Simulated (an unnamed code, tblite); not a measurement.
Experiment: gas-phase ionisation energy of Co(NO)(CO)3 (CoC₃NO₄), 8.90 eV (first metal d band). Source: a printed reference work on photoelectron and core-level spectra of metal carbonyls.

Computed vertical ionisation energy of Co(NO)(CO)3 (CoC₃NO₄). The state is a singlet with charge 0. The ion is a doublet. Geometry: r2SCAN-D4/def2-SVP. The unnamed code on 4 threads of Intel Xeon 6975P-C on a shared host (xTB through tblite); times are rough and summed over both states.

```xyz
9

Co   -0.057    0.045    0.148
N    -0.624    0.480    1.629
O    -1.022    0.782    2.668
C    -0.724    0.980   -1.227
O    -1.165    1.593   -2.091
C    -0.378   -1.656   -0.311
O    -0.597   -2.750   -0.579
C     1.715    0.207   -0.064
O     2.851    0.319   -0.174
```

The xTB rows come from tblite.

Run but left out: HF/def2-SVP, MP2/def2-SVP, CCSD/def2-SVP, CCSD(T)/def2-SVP (flagged by the program: large difference); PBE0-D4/def2-TZVP (singlet: restricted singlet, unstable towards broken spin symmetry).

```json
{"level": "GFN1-xTB", "ionisation energy (eV)": "15.80", "computed − measured (eV)": "6.90"}
{"level": "GFN2-xTB", "ionisation energy (eV)": "14.02", "computed − measured (eV)": "5.12"}
{"level": "PBE-D4/def2-TZVP", "wall time": "16 s", "ionisation energy (eV)": "9.27", "computed − measured (eV)": "0.37"}
{"level": "r2SCAN-D4/def2-TZVP (with forces)", "wall time": "88 s", "ionisation energy (eV)": "9.21", "computed − measured (eV)": "0.31"}
```

Closest: r2SCAN-D4/def2-TZVP. Raw xTB energies of ions are shifted by several eV. The computed values are electronic, without zero-point energy.
